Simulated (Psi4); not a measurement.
# GaCl3 (gallium trichloride (monomer)): BP86/def2-TZVPD (density fitting, sweep point 7), part 2 of 2

Psi4 1.11. Earlier steps stand in the parts before.

## Step 3: The doublet anion

Contents of cl3ga.dat:

```
memory 1.6 GB

molecule {
  -1 2
  Cl     1.63782563     0.70184428     3.56685806
  Ga     0.02607822    -0.02853486    -0.00963760
  Cl    -0.17064227    -3.77000362    -1.38252363
  Cl    -1.38838178     2.98255474    -2.21305826
  units au
  symmetry c1
}

set basis def2-TZVPD
set reference uks
set puream true
set scf_type df
set dft_radial_points 99
set dft_spherical_points 590
set d_convergence 1e-10
set e_convergence 1e-10
set maxiter 100

e_tot, wfn = energy("bp86", return_wfn=True)
print_variables()
```

Started as:

```console
$ psi4 -i cl3ga.dat -o cl3ga.out -n 1
```

cl3ga.out:

```text
Psi4 1.11 release

   => Loading Basis Set <=

    Name: DEF2-TZVPD
    Role: ORBITAL
    Keyword: BASIS

         ---------------------------------------------------------
                                   SCF
                              UKS Reference
                        1 Threads,   1525 MiB Core
         ---------------------------------------------------------

  ==> Geometry <==

    Molecular point group: c1
    Full point group: C1

    Geometry (in Bohr), charge = -1, multiplicity = 2:

       Center              X                  Y                   Z               Mass
    ------------   -----------------  -----------------  -----------------  -----------------
         CL           1.611633365825     0.730379144023     3.576457645946    34.968852682000
         GA          -0.000114044175     0.000000004023    -0.000038014054    68.925573500000
         CL          -0.196834534175    -3.741468755977    -1.372924044054    34.968852682000
         CL          -1.414574044175     3.011089604023    -2.203458674054    34.968852682000

  Running in c1 symmetry.

  Rotational constants: A =      0.07208  B =      0.07208  C =      0.03604 [cm^-1]
  Rotational constants: A =   2161.04333  B =   2160.76319  C =   1080.45162 [MHz]
  Nuclear repulsion =  521.658164644787121

  Charge       = -1
  Multiplicity = 2
  Electrons    = 83
  Nalpha       = 42
  Nbeta        = 41

  ==> Algorithm <==

  SCF Algorithm Type is DF.
  DIIS enabled.
  MOM disabled.
  Fractional occupation disabled.
  Guess Type is SAD.
  Energy threshold   = 1.00e-10
  Density threshold  = 1.00e-10
  Integral threshold = 1.00e-12

  ==> Primary Basis <==

  Basis Set: DEF2-TZVPD
    Blend: DEF2-TZVPD
    Number of shells: 66
    Number of basis functions: 192
    Number of Cartesian functions: 218
    Spherical Harmonics?: true
    Max angular momentum: 3

  ==> DFT Potential <==

   => LibXC <=

    Version 7.1.2

   => Composite Functional: BP86 <=

    BP86 GGA Exchange-Correlation Functional

    Deriv               =              1
    GGA                 =           TRUE
    Meta                =          FALSE

    Exchange Hybrid     =          FALSE
    MP2 Hybrid          =          FALSE

   => Exchange Functionals <=

    1.0000     XC_GGA_X_B88

   => Correlation Functionals <=

    1.0000     XC_GGA_C_P86

   => LibXC Density Thresholds  <==

    XC_GGA_C_P86:  1.00E-15
    XC_GGA_X_B88:  1.00E-15

   => Molecular Quadrature <=

    Radial Scheme          =       TREUTLER
    Pruning Scheme         =           NONE
    Nuclear Scheme         =       TREUTLER

    Blocking Scheme        =         OCTREE
    BS radius alpha        =              1
    Pruning alpha          =              1
    Radial Points          =             99
    Spherical Points       =            590
    Total Points           =         225308
    Total Blocks           =           1814
    Max Points             =            256
    Max Functions          =            177
    Weights Tolerance      =       1.00E-15

   => Loading Basis Set <=

    Name: (DEF2-TZVPD AUX)
    Role: JKFIT
    Keyword: DF_BASIS_SCF

  ==> Integral Setup <==

  DFHelper Memory: AOs need 0.183 GiB; user supplied 0.263 GiB.
  SCF_SUBTYPE=INCORE selected. In-core MEM_DF algorithm will be used.
  Using in-core AOs.

  ==> MemDFJK: Density-Fitted J/K Matrices <==

    J tasked:                   Yes
    K tasked:                    No
    wK tasked:                   No
    Memory [MiB]:               269
    Algorithm:                 Core
    Schwarz Cutoff:           1E-12
    Mask sparsity (%):       4.7526
    Fitting Condition:        1E-10

   => Auxiliary Basis Set <=

  Basis Set: (DEF2-TZVPD AUX)
    Blend: DEF2-UNIVERSAL-JKFIT
    Number of shells: 174
    Number of basis functions: 650
    Number of Cartesian functions: 836
    Spherical Harmonics?: true
    Max angular momentum: 5

  Cached 100.0% of DFT collocation blocks in 0.854 [GiB].

  Minimum eigenvalue in the overlap matrix is 7.0817680957E-04.
  Reciprocal condition number of the overlap matrix is 1.0476809808E-04.
    Using symmetric orthogonalization.

  ==> Pre-Iterations <==

  SCF Guess: Superposition of Atomic Densities via on-the-fly atomic UHF (no occupation information).

   -------------------------
    Irrep   Nso     Nmo
   -------------------------
     A        192     192
   -------------------------
    Total     192     192
   -------------------------

  ==> Iterations <==

                           Total Energy        Delta E     RMS |[F,P]|

   @DF-UKS iter SAD: -3303.13324054891336   -3.30313e+03   0.00000e+00
   @DF-UKS iter   1: -3303.33213248625589   -1.98892e-01   1.90921e-02 ADIIS/DIIS
   @DF-UKS iter   2: -3234.48999578256644    6.88421e+01   5.32692e-02 ADIIS/DIIS
   @DF-UKS iter   3: -3305.89249889841039   -7.14025e+01   3.15688e-03 ADIIS/DIIS
   @DF-UKS iter   4: -3305.63326229601580    2.59237e-01   4.11575e-03 ADIIS/DIIS
   @DF-UKS iter   5: -3306.06692156636655   -4.33659e-01   1.36529e-03 ADIIS/DIIS
   @DF-UKS iter   6: -3306.08261925623719   -1.56977e-02   1.11755e-04 ADIIS/DIIS
   @DF-UKS iter   7: -3306.08277129539010   -1.52039e-04   3.95326e-05 DIIS
   @DF-UKS iter   8: -3306.08278472706024   -1.34317e-05   1.54950e-05 DIIS
   @DF-UKS iter   9: -3306.08278915831079   -4.43125e-06   3.28577e-06 DIIS
   @DF-UKS iter  10: -3306.08278962451777   -4.66207e-07   1.41259e-06 DIIS
   @DF-UKS iter  11: -3306.08278966104444   -3.65267e-08   9.50916e-07 DIIS
   @DF-UKS iter  12: -3306.08278970501624   -4.39718e-08   1.39520e-07 DIIS
   @DF-UKS iter  13: -3306.08278970539914   -3.82897e-10   3.04886e-08 DIIS
   @DF-UKS iter  14: -3306.08278970541278   -1.36424e-11   1.78287e-08 DIIS
   @DF-UKS iter  15: -3306.08278970542324   -1.04592e-11   1.93902e-09 DIIS
   @DF-UKS iter  16: -3306.08278970542142    1.81899e-12   4.37158e-10 DIIS
   @DF-UKS iter  17: -3306.08278970541687    4.54747e-12   1.98255e-10 DIIS
   @DF-UKS iter  18: -3306.08278970542278   -5.91172e-12   4.23092e-11 DIIS
  Energy and wave function converged.

  ==> Post-Iterations <==

   Electrons on quadrature grid:
      Nalpha   =   42.0000008412 ; deviation = 8.412e-07
      Nbeta    =   41.0000008648 ; deviation = 8.648e-07
      Ntotal   =   83.0000017061 ; deviation = 1.706e-06

   @Spin Contamination Metric:   1.487395823E-03
   @S^2 Expected:                7.500000000E-01
   @S^2 Observed:                7.514873958E-01
   @S   Expected:                5.000000000E-01
   @S   Observed:                5.000000000E-01

    Orbital Energies [Eh]
    ---------------------

    Alpha Occupied:

       1A   -370.916862     2A   -100.544875     3A   -100.544868
       4A   -100.544865     5A    -45.213714     6A    -40.056343
       7A    -40.054312     8A    -40.054312     9A     -9.011879
      10A     -9.011860    11A     -9.011858    12A     -6.831036
      13A     -6.831034    14A     -6.831030    15A     -6.826808
      16A     -6.826804    17A     -6.826801    18A     -6.825777
      19A     -6.825773    20A     -6.825771    21A     -5.133883
      22A     -3.463057    23A     -3.458627    24A     -3.458627
      25A     -0.623086    26A     -0.620396    27A     -0.620393
      28A     -0.597855    29A     -0.597853    30A     -0.573848
      31A     -0.557808    32A     -0.557803    33A     -0.270327
      34A     -0.190721    35A     -0.190716    36A     -0.159412
      37A     -0.135567    38A     -0.135564    39A     -0.134829
      40A     -0.134826    41A     -0.123923    42A      0.050673

    Alpha Virtual:

      43A      0.076282    44A      0.110491    45A      0.110494
      46A      0.116018    47A      0.138236    48A      0.143484
      49A      0.143747    50A      0.143749    51A      0.159167
      52A      0.159172    53A      0.189381    54A      0.199449
      55A      0.206960    56A      0.206977    57A      0.212949
      58A      0.212956    59A      0.269060    60A      0.269061
      61A      0.281914    62A      0.281914    63A      0.289910
      64A      0.307622    65A      0.307624    66A      0.317599
      67A      0.336513    68A      0.336526    69A      0.338061
      70A      0.338065    71A      0.342336    72A      0.346183
      73A      0.347216    74A      0.351460    75A      0.351469
      76A      0.393588    77A      0.418238    78A      0.418247
      79A      0.424614    80A      0.456482    81A      0.462224
      82A      0.462227    83A      0.536187    84A      0.536189
      85A      0.565943    86A      0.565945    87A      0.600721
      88A      0.638254    89A      0.641038    90A      0.685236
      91A      0.685238    92A      0.687617    93A      0.687620
      94A      0.702965    95A      0.702987    96A      0.704314
      97A      0.714259    98A      0.717665    99A      0.730670
     100A      0.730679   101A      0.736963   102A      0.742906
     103A      0.745981   104A      0.745984   105A      0.754148
     106A      0.754152   107A      0.837851   108A      0.885901
     109A      0.885904   110A      0.936494   111A      0.936511
     112A      1.048151   113A      1.048161   114A      1.066477
     115A      1.153558   116A      1.153568   117A      1.178167
     118A      1.178181   119A      1.206462   120A      1.232581
     121A      1.232607   122A      1.320402   123A      1.329375
     124A      1.329385   125A      1.393418   126A      1.479119
     127A      1.979581   128A      2.003115   129A      2.003119
     130A      2.010354   131A      2.010355   132A      2.025035
     133A      2.028174   134A      2.029897   135A      2.035661
     136A      2.035664   137A      2.039959   138A      2.039962
     139A      2.068510   140A      2.068515   141A      2.090157
     142A      2.147610   143A      2.160712   144A      2.160715
     145A      2.160926   146A      2.161267   147A      2.162527
     148A      2.162529   149A      2.205526   150A      2.205535
     151A      2.221125   152A      2.221146   153A      2.243784
     154A      2.309474   155A      2.325853   156A      2.325891
     157A      2.358410   158A      2.402017   159A      2.402022
     160A      2.409910   161A      2.425195   162A      2.425201
     163A      2.431043   164A      2.479802   165A      2.479819
     166A      2.534134   167A      2.534145   168A      2.579872
     169A      2.669437   170A      2.669449   171A      2.768080
     172A      2.768112   173A      2.814686   174A      2.957951
     175A      3.012865   176A      3.012900   177A      3.353044
     178A      4.353038   179A      4.353050   180A      5.495196
     181A     10.745056   182A     10.786018   183A     10.786039
     184A     10.835224   185A     10.848076   186A     10.848090
     187A     11.102702   188A     11.190153   189A     11.190163
     190A     24.954274   191A     24.954277   192A     25.423347

    Beta Occupied:

       1A   -370.916248     2A   -100.544013     3A   -100.544005
       4A   -100.544003     5A    -45.213309     6A    -40.056028
       7A    -40.053821     8A    -40.053821     9A     -9.011009
      10A     -9.010991    11A     -9.010988    12A     -6.829044
      13A     -6.829042    14A     -6.829037    15A     -6.826237
      16A     -6.826233    17A     -6.826230    18A     -6.825091
      19A     -6.825088    20A     -6.825085    21A     -5.132863
      22A     -3.460712    23A     -3.458006    24A     -3.458006
      25A     -0.619230    26A     -0.617980    27A     -0.617976
      28A     -0.594999    29A     -0.594997    30A     -0.569096
      31A     -0.554736    32A     -0.554730    33A     -0.262142
      34A     -0.185295    35A     -0.185290    36A     -0.155158
      37A     -0.133100    38A     -0.133097    39A     -0.132715
      40A     -0.132712    41A     -0.121760

    Beta Virtual:

      42A      0.066082    43A      0.098587    44A      0.115650
      45A      0.115652    46A      0.122644    47A      0.142636
      48A      0.146220    49A      0.146221    50A      0.154147
      51A      0.161647    52A      0.161652    53A      0.192420
      54A      0.203870    55A      0.213701    56A      0.213716
      57A      0.218790    58A      0.218796    59A      0.272044
      60A      0.272045    61A      0.285315    62A      0.285315
      63A      0.294468    64A      0.316429    65A      0.316431
      66A      0.329223    67A      0.341359    68A      0.341372
      69A      0.343897    70A      0.344018    71A      0.344022
      72A      0.350589    73A      0.355337    74A      0.355347
      75A      0.362083    76A      0.398913    77A      0.424911
      78A      0.424920    79A      0.441406    80A      0.472308
      81A      0.472311    82A      0.476747    83A      0.543899
      84A      0.543902    85A      0.574559    86A      0.574560
      87A      0.608679    88A      0.639344    89A      0.648287
      90A      0.690966    91A      0.690969    92A      0.691810
      93A      0.691814    94A      0.709317    95A      0.709338
      96A      0.713634    97A      0.719470    98A      0.723107
      99A      0.733301   100A      0.733312   101A      0.740018
     102A      0.747336   103A      0.750148   104A      0.750151
     105A      0.760932   106A      0.760937   107A      0.844406
     108A      0.890886   109A      0.890890   110A      0.942012
     111A      0.942029   112A      1.063721   113A      1.063728
     114A      1.089408   115A      1.158815   116A      1.158825
     117A      1.193399   118A      1.193415   119A      1.231082
     120A      1.244428   121A      1.244454   122A      1.324455
     123A      1.340948   124A      1.340958   125A      1.396913
     126A      1.490144   127A      1.980235   128A      2.005386
     129A      2.005390   130A      2.012592   131A      2.012593
     132A      2.027314   133A      2.033034   134A      2.034631
     135A      2.041885   136A      2.041889   137A      2.045092
     138A      2.045095   139A      2.075030   140A      2.075035
     141A      2.096589   142A      2.150892   143A      2.161458
     144A      2.161461   145A      2.161633   146A      2.162156
     147A      2.163460   148A      2.163461   149A      2.209833
     150A      2.209842   151A      2.224854   152A      2.224874
     153A      2.260774   154A      2.313924   155A      2.330265
     156A      2.330302   157A      2.363210   158A      2.407522
     159A      2.407528   160A      2.413913   161A      2.430886
     162A      2.430891   163A      2.433463   164A      2.483142
     165A      2.483158   166A      2.537973   167A      2.537983
     168A      2.588246   169A      2.679885   170A      2.679895
     171A      2.774474   172A      2.774505   173A      2.821520
     174A      2.963839   175A      3.017760   176A      3.017795
     177A      3.361741   178A      4.358699   179A      4.358711
     180A      5.501402   181A     10.746097   182A     10.787024
     183A     10.787045   184A     10.836461   185A     10.849402
     186A     10.849416   187A     11.106364   188A     11.193815
     189A     11.193825   190A     24.955899   191A     24.955902
     192A     25.424928

    Final Occupation by Irrep:
              A
    DOCC [    41 ]
    SOCC [     1 ]
    NA   [    42 ]
    NB   [    41 ]

  @DF-UKS Final Energy: -3306.08278970542278

   => Energetics <=

    Nuclear Repulsion Energy =            521.6581646447871208
    One-Electron Energy =               -5646.0934323372794097
    Two-Electron Energy =                1978.8633602264244473
    DFT Exchange-Correlation Energy =    -160.5108822393554817
    Empirical Dispersion Energy =           0.0000000000000000
    VV10 Nonlocal Energy =                  0.0000000000000000
    Total Energy =                      -3306.0827897054227833

  UHF NO Occupations:
  HONO-2 :   40  A 1.9999017
  HONO-1 :   41  A 1.9995021
  HONO-0 :   42  A 1.0000000
  LUNO+0 :   43  A 0.0004979
  LUNO+1 :   44  A 0.0000983
  LUNO+2 :   45  A 0.0000271
  LUNO+3 :   46  A 0.0000271

Computation Completed

Properties will be evaluated at   0.000000,   0.000000,   0.000000 [a0]

Properties computed using the SCF density matrix

 Multipole Moments:

 ------------------------------------------------------------------------------------
     Multipole            Electronic (a.u.)      Nuclear  (a.u.)        Total (a.u.)
 ------------------------------------------------------------------------------------

 L = 1.  Multiply by 2.5417464519 to convert [e a0] to [Debye]
 Dipole X            :         -0.0000947            0.0002860            0.0001913
 Dipole Y            :         -0.0000267           -0.0000000           -0.0000267
 Dipole Z            :         -0.0001787            0.0000953           -0.0000834
 Magnitude           :                                                    0.0002104

 ------------------------------------------------------------------------------------

	total time  =         30 seconds =       0.50 minutes

  Variable Map:
  ----------------------------------------------------------------------------
  "CURRENT ENERGY"              =>   -3306.082789705423
  "CURRENT REFERENCE ENERGY"    =>   -3306.082789705423
  "DD SOLVATION ENERGY"         =>       0.000000000000
  "DFT FUNCTIONAL TOTAL ENERGY" =>   -3306.082789705423
  "DFT TOTAL ENERGY"            =>   -3306.082789705423
  "DFT VV10 ENERGY"             =>       0.000000000000
  "DFT XC ENERGY"               =>    -160.510882239355
  "GRID ELECTRONS ALPHA"        =>      42.000000841206
  "GRID ELECTRONS BETA"         =>      41.000000864848
  "GRID ELECTRONS TOTAL"        =>      83.000001706053
  "NUCLEAR REPULSION ENERGY"    =>     521.658164644787
  "ONE-ELECTRON ENERGY"         =>   -5646.093432337279
  "PCM POLARIZATION ENERGY"     =>       0.000000000000
  "PE ENERGY"                   =>       0.000000000000
  "SCF ITERATION ENERGY"        =>   -3306.082789705423
  "SCF ITERATIONS"              =>      18.000000000000
  "SCF TOTAL ENERGY"            =>   -3306.082789705423
  "TWO-ELECTRON ENERGY"         =>    1978.863360226424
  "XC GRID RADIAL POINTS"       =>      99.000000000000
  "XC GRID SPHERICAL POINTS"    =>     590.000000000000
  "XC GRID TOTAL POINTS"        =>  225308.000000000000

  Array Variable Map:
  ----------------------------------------------------------------------------
  "CURRENT DIPOLE"              =>       0.000191346354 ... -0.000083366314 1 by 3
  "SCF DIPOLE"                  =>       0.000191346354 ... -0.000083366314 1 by 3
  "SCF TOTAL ENERGIES"          =>   -3303.133240548913 ... -3306.082789705423 1 by 19

    Psi4 run time: 0:00:30.00
```

Run time: 31 s. Hardware: 1 thread of AMD EPYC 9R45 (Zen 5), shared host; peak memory 1.3 GiB.

## Step 4: Outcome

This closing draws on all 2 parts.

Level: BP86/def2-TZVPD (density fitting, sweep point 7).

| quantity | value |
| --- | --- |
| singlet GaCl3: total energy | -3306.05584 Eh |
| singlet GaCl3: dipole moment | 0.00 D |
| singlet GaCl3: HOMO energy | -8.17 eV |
| singlet GaCl3: LUMO energy | -3.13 eV |
| singlet GaCl3: HOMO–LUMO gap | 5.04 eV |
| doublet anion: total energy | -3306.08279 Eh |
| doublet anion: HOMO energy (highest over α and β) | 1.38 eV |
| doublet anion: LUMO energy (lowest over α and β) | 1.80 eV |
| doublet anion: ⟨S²⟩ | 0.751 |
| vertical electron affinity (to the doublet anion) | 0.733 eV |

In words: At fixed nuclei the extra electron is bound by 0.73 eV (70.7 kJ/mol). The HOMO (doublet anion) lies at positive energy, 1.38 eV, from the functional's self-interaction, a short basis or an electron that isn't bound; only total energies against the neutral tell.
